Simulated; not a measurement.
# InAs: relaxing cell and atoms, part 3 of 4

Aim: for InAs, 4 runs in a chain (relaxing cell and atoms).

DFT r2SCAN, scalar-relativistic, plane waves, PAW. Earlier steps stand in the parts before.

## Step 4: Relaxing cell and atoms

It takes the final geometry of step 2: the cell is strained.

input.yaml

```yaml
crystal:
  lattice:
    - [4.2763727646, 0.0, 0.0]
    - [-2.1381863823, 3.7034474502, 0.0]
    - [0.0, 0.0, 10.640319631]
  atoms:
    - { symbol: In, position: [0.0, 0.0, -4.3452e-06] }
    - { symbol: As, position: [0.0, 0.0, 0.2500043452] }
    - { symbol: In, position: [0.6666666667, 0.3333333333, 0.3333289881] }
    - { symbol: As, position: [0.6666666667, 0.3333333333, 0.5833376786] }
    - { symbol: In, position: [0.3333333333, 0.6666666667, 0.6666623214] }
    - { symbol: As, position: [0.3333333333, 0.6666666667, 0.9166710119] }
scf:
  occupations: { method: gaussian, width: 0.02 }
output:
  forces: true
  stress: true
hamiltonian:
  xc: r2scan
kpoints:
  mp_grid: { grid: [10, 10, 4] }
relax:
  f_tol: 0.004
  cell: { stress_tol: 0.03, fix: [a, b, angles] }
```

Run with:

```sh
$ dft run input.yaml --threads 8 --pin off --max-ram 12288MiB --backend cpu --events-out ev --progress --plain --runs-dir out
```

The program printed:

```text
Warning: RAYON_NUM_THREADS=8 ignored (pool sized by the plan → 8); use --threads N
Engine: dft, aarch64-unknown-linux-gnu
Pseudopotentials: kind: paw
Pseudopotential: In, paw, valence charge 13, recommended cutoff 500 eV (meta_gga), In.paw
Pseudopotential: As, paw, valence charge 15, recommended cutoff 500 eV (meta_gga), As.paw
Functional definition: r2SCAN
  parameter k0 = 0.174
  parameter k1 = 0.065
  parameter a1 = 4.9479
  exchange = r2scan_x(k0 = k0, k1 = k1, a1 = a1)
  correlation = r2scan_c
Crystal: 6 atoms, lattice volume = 168.514 Å³
Basis set: ecut = 500 eV, 4281 PW (Γ), exchange–correlation on 128×128×320 points (64 copies of the dense FFT grid, shifted against one another)
Bands: 51, of which v1, the nominal top of the filled ones, is band 42 counted from 1 (41 counted from 0)
Symmetry: 18 space group operations
Space group: R3m (ITA 160), of the structure as read, at distance tolerance 5.5e-5 Å
k-points: 50 of 400 (time reversal used)
Non-local potential: In, projectors of the file, l = 0: 2, l = 1: 2, l = 2: 2, l = 3: 2
Non-local potential: As, projectors of the file, l = 0: 2, l = 1: 2, l = 2: 3, l = 3: 1
PAW form: soft (Blöchl's): semilocal exchange-correlation on the pseudo side does not see the compensation charge
PAW frozen core: In, regenerated for the run's functional (the file was generated under x = pbe(κ = 0.804, μ = 0.2195149727645171), c = pbe(β = 0.06672455060314922))
PAW frozen core: As, regenerated for the run's functional (the file was generated under x = pbe(κ = 0.804, μ = 0.2195149727645171), c = pbe(β = 0.06672455060314922))
PAW one-centre angular grid: In, 590 points (default); XC on 289 of its mesh's 2783 points in the sphere
PAW one-centre angular grid: As, 590 points (default); XC on 160 Gauss nodes
Initial density: superposition of atomic densities (neutral atoms: chi_scale 0, normalization atom), corrected by the library's trained network
Initial wavefunctions: pseudopotential atomic-orbital guess
Functional: x = r2scan, c = r2scan; τ floored in thin density (d = 2e-4 eV/Å³)
SCF iter   1: F=—  HF=-31431.498889 eV  |F-HF|=—  |Δ(HF+E_count)|=         —  Δρ=5.91e-3  dr2=3.33e-2  dr2_τ=2.39e-2  ethr=1.77e-3  ⟨swp⟩=6.8  Hψ=10396  notcnv=0
preconditioner: auto → Resta (q_TF=auto, 2.429 Å⁻¹)  ε∞=3.0  [insulator: Δε(μ)=0.110 eV  Ē_g=14.715 eV  σ=0.020 eV  W_gap=1.00  n_scr=38 (ndim 8)  ℏωp=21.0 eV  f_vac=0.109  D(μ)=0.00/eV (n_scr^D=0)  ε∞_Penn≈3.0]
SCF iter   2: F=—  HF=-31431.519690 eV  |F-HF|=—  |Δ(HF+E_count)|=   2.08e-2  Δρ=2.43e-3  dr2=6.61e-3  dr2_τ=2.14e-4  ethr=3.96e-5  ⟨swp⟩=3.0  Hψ=5562  notcnv=0  defer=184
SCF iter   3: F=—  HF=-31431.520234 eV  |F-HF|=—  |Δ(HF+E_count)|=   5.44e-4  Δρ=8.50e-4  dr2=1.30e-3  dr2_τ=2.03e-5  ethr=7.86e-6  ⟨swp⟩=3.0  Hψ=3978  notcnv=0  defer=134
automatic band count: iteration 3 solves 50 bands in place of 51: the levels show a gap, and the empty bands left out lie too high to hold charge; the band table lists the bands solved (type scf.n_extra_bands for more)
SCF iter   4: F=—  HF=-31431.520435 eV  |F-HF|=—  |Δ(HF+E_count)|=   2.02e-4  Δρ=2.22e-4  dr2=1.15e-4  dr2_τ=2.39e-6  ethr=1.54e-6  ⟨swp⟩=2.0  Hψ=4465  notcnv=0  defer=134
SCF iter   5: F=—  HF=-31431.520450 eV  |F-HF|=—  |Δ(HF+E_count)|=   1.47e-5  Δρ=6.75e-5  dr2=1.08e-5  dr2_τ=1.38e-7  ethr=1.37e-7  ⟨swp⟩=2.0  Hψ=4466  notcnv=0  defer=134
SCF iter   6: F=—  HF=-31431.520489 eV  |F-HF|=—  |Δ(HF+E_count)|=   3.89e-5  Δρ=1.08e-5  dr2=2.26e-7  dr2_τ=4.51e-9  ethr=1.29e-8  ⟨swp⟩=2.5  Hψ=3909  notcnv=0  defer=134
SCF iter   7: F=-31431.520489 eV  HF=-31431.520489 eV  |F-HF|=6.26e-9  |Δ(HF+E_count)|=   1.10e-7  Δρ=2.18e-6  dr2=1.06e-8  dr2_τ=1.87e-10  ethr=1.19e-10  ⟨swp⟩=4.0  Hψ=8530  notcnv=0
SCF 1 converged in 7 iterations: F = -31431.520489 eV  dr2 = 1.06e-8
relax step   1: F+E_penalty+E_count = -31431.52048896 eV  Δ(F+E_penalty+E_count) = +0.000e0 eV  max|allowed force component| = 1.343e-1 eV/Å  Δτ_max = 0.0000 Å  P = +0.892 GPa  Ω = 168.514 Å³  fix = [a, b, alpha, beta, gamma]  reactions: a +1.526, b +1.526 GPa  (7 SCF iters, dr2 threshold 1.00e-7 eV, accepted)
Crystal: 6 atoms, lattice volume = 168.676 Å³
Initial density: handed on by an earlier stage of this run
Initial wavefunctions: those handed on with the density
iter 1 solved again at ethr=3.12e-6 eV; its pass at ethr=3.10e-3 eV (dr2=2.62e-3 eV) is discarded
SCF iter   1: F=—  HF=-31431.507409 eV  |F-HF|=—  |Δ(HF+E_count)|=         —  Δρ=1.47e-3  dr2=2.61e-3  dr2_τ=1.73e-2  ethr=3.12e-6  ⟨swp⟩=2.3  Hψ=9405  notcnv=0
automatic band count: iteration 1 solves 48 bands in place of 51: the levels show a gap, and the empty bands left out lie too high to hold charge; the band table lists the bands solved (type scf.n_extra_bands for more)
preconditioner: auto → Resta (q_TF=auto, 2.429 Å⁻¹)  ε∞=3.3  [insulator: Δε(μ)=0.103 eV  Ē_g=13.856 eV  σ=0.020 eV  W_gap=1.00  n_scr=38 (ndim 8)  ℏωp=21.0 eV  f_vac=0.101  D(μ)=0.00/eV (n_scr^D=0)  ε∞_Penn≈3.3]
SCF iter   2: F=—  HF=-31431.522848 eV  |F-HF|=—  |Δ(HF+E_count)|=   1.54e-2  Δρ=5.85e-4  dr2=4.55e-4  dr2_τ=3.76e-5  ethr=3.11e-6  ⟨swp⟩=3.0  Hψ=4748  notcnv=0
SCF iter   3: F=—  HF=-31431.522940 eV  |F-HF|=—  |Δ(HF+E_count)|=   9.27e-5  Δρ=3.29e-4  dr2=1.72e-4  dr2_τ=2.29e-6  ethr=5.42e-7  ⟨swp⟩=1.0  Hψ=2400  notcnv=0
SCF iter   4: F=—  HF=-31431.522982 eV  |F-HF|=—  |Δ(HF+E_count)|=   4.18e-5  Δρ=4.17e-5  dr2=3.43e-6  dr2_τ=1.14e-7  ethr=2.05e-7  ⟨swp⟩=2.0  Hψ=2997  notcnv=0
SCF iter   5: F=-31431.522985 eV  HF=-31431.522985 eV  |F-HF|=1.67e-8  |Δ(HF+E_count)|=   2.54e-6  Δρ=8.93e-6  dr2=9.20e-8  dr2_τ=1.80e-8  ethr=7.14e-10  ⟨swp⟩=5.0  Hψ=8543  notcnv=0
SCF 2 converged in 5 iterations: F = -31431.522985 eV  dr2 = 9.20e-8
relax step   2: F+E_penalty+E_count = -31431.52298483 eV  Δ(F+E_penalty+E_count) = -2.496e-3 eV  max|allowed force component| = 7.848e-2 eV/Å  Δτ_max = 0.0148 Å  P = +0.795 GPa  Ω = 168.676 Å³  energy of the carried Pulay correction = -1.513e-5 eV  fix = [a, b, alpha, beta, gamma]  reactions: a +1.108, b +1.108 GPa  (5 SCF iters, dr2 threshold 6.00e-7 eV, accepted)
Crystal: 6 atoms, lattice volume = 168.565 Å³
iter 1 solved again at ethr=4.11e-7 eV; its pass at ethr=3.10e-3 eV (dr2=3.45e-4 eV) is discarded
SCF iter   1: F=—  HF=-31431.522064 eV  |F-HF|=—  |Δ(HF+E_count)|=         —  Δρ=5.38e-4  dr2=3.42e-4  dr2_τ=2.34e-3  ethr=4.11e-7  ⟨swp⟩=2.5  Hψ=10019  notcnv=0
automatic band count: iteration 1 solves 48 bands in place of 51: the levels show a gap, and the empty bands left out lie too high to hold charge; the band table lists the bands solved (type scf.n_extra_bands for more)
preconditioner: auto → Resta (q_TF=auto, 2.429 Å⁻¹)  ε∞=3.3  [insulator: Δε(μ)=0.122 eV  Ē_g=13.860 eV  σ=0.020 eV  W_gap=1.00  n_scr=38 (ndim 8)  ℏωp=21.0 eV  f_vac=0.101  D(μ)=0.00/eV (n_scr^D=0)  ε∞_Penn≈3.3]
SCF iter   2: F=—  HF=-31431.524213 eV  |F-HF|=—  |Δ(HF+E_count)|=   2.15e-3  Δρ=2.16e-4  dr2=6.32e-5  dr2_τ=4.94e-6  ethr=4.07e-7  ⟨swp⟩=2.9  Hψ=4166  notcnv=0
SCF iter   3: F=—  HF=-31431.524220 eV  |F-HF|=—  |Δ(HF+E_count)|=   7.40e-6  Δρ=1.22e-4  dr2=2.38e-5  dr2_τ=3.15e-7  ethr=7.53e-8  ⟨swp⟩=1.0  Hψ=2400  notcnv=0
SCF iter   4: F=—  HF=-31431.524225 eV  |F-HF|=—  |Δ(HF+E_count)|=   5.16e-6  Δρ=1.53e-5  dr2=4.56e-7  dr2_τ=1.48e-8  ethr=2.83e-8  ⟨swp⟩=2.0  Hψ=2998  notcnv=0
SCF iter   5: F=-31431.524226 eV  HF=-31431.524226 eV  |F-HF|=6.96e-8  |Δ(HF+E_count)|=   3.51e-7  Δρ=4.12e-6  dr2=3.13e-8  dr2_τ=1.31e-9  ethr=4.58e-10  ⟨swp⟩=4.1  Hψ=8153  notcnv=0
SCF 3 converged in 5 iterations: F = -31431.524226 eV  dr2 = 3.13e-8
relax step   3: F+E_penalty+E_count = -31431.52422576 eV  Δ(F+E_penalty+E_count) = -1.241e-3 eV  max|allowed force component| = 3.693e-4 eV/Å  Δτ_max = 0.0055 Å  P = +0.846 GPa  Ω = 168.565 Å³  energy of the carried Pulay correction = -4.712e-6 eV  fix = [a, b, alpha, beta, gamma]  reactions: a +1.268, b +1.268 GPa  (5 SCF iters, dr2 threshold 3.85e-7 eV, accepted)
Initial wavefunctions: pseudopotential atomic-orbital guess (no wavefunctions were taken with the density)
iter 1 solved again at ethr=3.38e-8 eV; its pass at ethr=3.10e-3 eV (dr2=2.84e-5 eV) is discarded
SCF iter   1: F=—  HF=-31431.524189 eV  |F-HF|=—  |Δ(HF+E_count)|=         —  Δρ=4.10e-6  dr2=3.03e-8  dr2_τ=1.36e-9  ethr=3.38e-8  ⟨swp⟩=3.1  Hψ=17048  notcnv=0
preconditioner: auto → Resta (q_TF=auto, 2.429 Å⁻¹)  ε∞=3.1  [insulator: Δε(μ)=0.122 eV  Ē_g=14.646 eV  σ=0.020 eV  W_gap=1.00  n_scr=38 (ndim 8)  ℏωp=21.0 eV  f_vac=0.101  D(μ)=0.00/eV (n_scr^D=0)  ε∞_Penn≈3.1]
SCF iter   2: F=—  HF=-31431.524231 eV  |F-HF|=—  |Δ(HF+E_count)|=   4.12e-5  Δρ=2.18e-6  dr2=7.73e-9  dr2_τ=2.02e-10  ethr=3.61e-11  ⟨swp⟩=2.3  Hψ=4667  notcnv=0
SCF iter   3: F=—  HF=-31431.524231 eV  |F-HF|=—  |Δ(HF+E_count)|=   7.31e-9  Δρ=1.34e-6  dr2=3.24e-9  dr2_τ=4.11e-11  ethr=9.20e-12  ⟨swp⟩=1.8  Hψ=2617  notcnv=0
SCF iter   4: F=—  HF=-31431.524231 eV  |F-HF|=—  |Δ(HF+E_count)|=   4.93e-9  Δρ=1.23e-7  dr2=2.61e-11  dr2_τ=1.84e-12  ethr=3.85e-12  ⟨swp⟩=2.8  Hψ=3818  notcnv=0
SCF iter   5: F=-31431.524231 eV  HF=-31431.524231 eV  |F-HF|=7.28e-12  |Δ(HF+E_count)|=  2.55e-11  Δρ=3.52e-8  dr2=1.70e-12  dr2_τ=1.17e-13  ethr=1.00e-12  ⟨swp⟩=6.0  Hψ=11439  notcnv=0
SCF 4 converged in 5 iterations: F = -31431.524231 eV  dr2 = 1.70e-12
relax step   4: F+E_penalty+E_count = -31431.52423060 eV  Δ(F+E_penalty+E_count) = -4.838e-6 eV  max|allowed force component| = 3.673e-4 eV/Å  Δτ_max = 0.0000 Å  P = +0.846 GPa  Ω = 168.565 Å³  fix = [a, b, alpha, beta, gamma]  reactions: a +1.268, b +1.268 GPa  stress off target by 1.33e-3 GPa on what of the cell is left free  SCF on the basis re-selected at this cell (its energy is not comparable with the rows above)  (5 SCF iters)
basis re-selected at this cell: Δ(F+E_penalty+E_count) = -4.838e-6 eV, ΔP = +0.000 GPa vs the last step (what re-selecting the basis moved, of the pressure what is left beyond the Pulay correction that the steps carried, after the strain that the cell walked since its last selection, with what the two solves' SCF thresholds leave and, on support functions, any second-order correction that the steps lacked; it is no measure of the basis error at this ecutwfc). This SCF's stress stands 1.33e-3 GPa from its target on what of the cell is left free (relax.cell.stress_tol is 3.00e-2 GPa) and its largest allowed force component is 3.67e-4 eV/Å (relax.f_tol is 4.00e-3 eV/Å): within both
SCF converged after 5 iterations
Free energy (F): -31431.524231 eV
Harris-Foulkes:  -31431.524231 eV  (|F-HF|=7.28e-12)
Internal energy: -31431.524231 eV  (E = F + TS)
E sigma→0 (E₀):  -31431.524231 eV
Fermi energy:    7.496044 eV
--- Per-component energies (eV) ---
  E_band       = -1006.983846
  E_kinetic    = 1039.146074
  E_local      = -9900.424155  (includes V_loc(G=0)·N_el)
  E_nonlocal   = -906.059753
  E_hartree    = 4789.967986
  E_xc         = -824.696505
  E_vxc        = -572.131358  (∫ρ·V_xc dr)
  E_paw        = -18099.231183  (= ΣΔE_a)
  E_vpaw       = -282.734444  (= ΣTr[D̂ρ^β])
  E_aug_tail   = 0.000004  (compensation charges beyond the density's cutoff)
  E_vtau       = 35.283797  (kinetic-family band-sum trace: ∫τ·v_τ [+ j·A + Jᵃ·Aᵃ] dr)
  E_ewald      = -7528.751113
  E_core_change = -1.475586  (= ΣΔE_core)
  E_smearing   = -0.000000  (= −TS)
  E_closure    = -0.000000  (closes the sum)
  Σ components = -31431.524231   (vs F -31431.524231, Δ=0.00e0)
--- Forces (eV/Å), atoms counted from 1 ---
  atom   1  In     0.00000000     0.00000000    -0.00036727
  atom   2  As    -0.00000000    -0.00000000     0.00036738
  atom   3  In     0.00000000     0.00000000    -0.00036727
  atom   4  As    -0.00000000    -0.00000000     0.00036738
  atom   5  In     0.00000000     0.00000000    -0.00036727
  atom   6  As    -0.00000000    -0.00000000     0.00036738
  max |Σ_I F_I| component: 3.33e-7 eV/Å
--- Stress (GPa, compression-positive) ---
        1.267769      -0.000000       0.000000
        0.000000       1.267769       0.000000
        0.000000       0.000000       0.001335
  P = ⅓ Tr σ = 0.8456 GPa (8.456 kbar)
--- Relaxed structure (3 steps of the walk, 3 accepted, 1 SCFs on fresh bases) ---
  F+E_penalty+E_count = -31431.52423060 eV   max|allowed force component| = 3.673e-4 eV/Å   (the final SCF, on the basis selected at the relaxed cell)
  cell:  # Å, volume = 168.5647 Å³
    - [4.276372764602603, -1.3822722527649787e-97, -4.791392533073216e-129]
    - [-2.1381863823013014, 3.7034474501977455, 3.0591401781203185e-128]
    - [-1.1921773623545055e-128, 8.100866096576653e-128, 10.643507901114784]
  atoms:
    - { symbol: In, position: [-1.1975842381537574e-37, 2.3112758468502114e-35, 0.0008756436116794801] }
    - { symbol: As, position: [-8.994470524186276e-36, -3.466913770275317e-35, 0.24912435638832053] }
    - { symbol: In, position: [0.6666666666666667, 0.33333333333333337, 0.33420897694501267] }
    - { symbol: As, position: [0.6666666666666667, 0.33333333333333337, 0.5824576897216538] }
    - { symbol: In, position: [0.33333333333333337, 0.6666666666666667, 0.6675423102783461] }
    - { symbol: As, position: [0.33333333333333337, 0.6666666666666667, 0.915791023054987] }
```

Run time: 54 s. Hardware: 8 threads of Arm Neoverse N1, shared host; peak memory 1.2 GiB.

The steps of the relaxation:

```
step  energy from step 1 (eV/cell)  largest force component (eV/Å)  pressure (GPa)  volume (Å³)
   1                        0.0000                          0.1343            0.89       168.51
   2                       -0.0025                          0.0785            0.79       168.68
   3                       -0.0037                          0.0004            0.85       168.56
   4                       -0.0037                          0.0004            0.85       168.56
```

Step 1 is the start. Step 4 repeats the geometry before it on a plane-wave basis chosen anew for that cell, so its energy need not be comparable with the rows above.

|  | before | after | change |
| --- | --- | --- | --- |
| a (Å) | 4.276 | 4.276 | 0.0 % |
| b (Å) | 4.276 | 4.276 | 0.0 % |
| c (Å) | 10.640 | 10.644 | 0.0 % |
| volume (Å³/atom) | 28.09 | 28.09 | 0.0 % |
| shortest distance (Å) | 2.623 | 2.630 | +0.2 % |
| space group (0.01 Å) | R3m | R3m | same |

The run keeps the 18 symmetry operations of the start, so it could not have lowered the symmetry.

(Continued in part 4 of 4.)
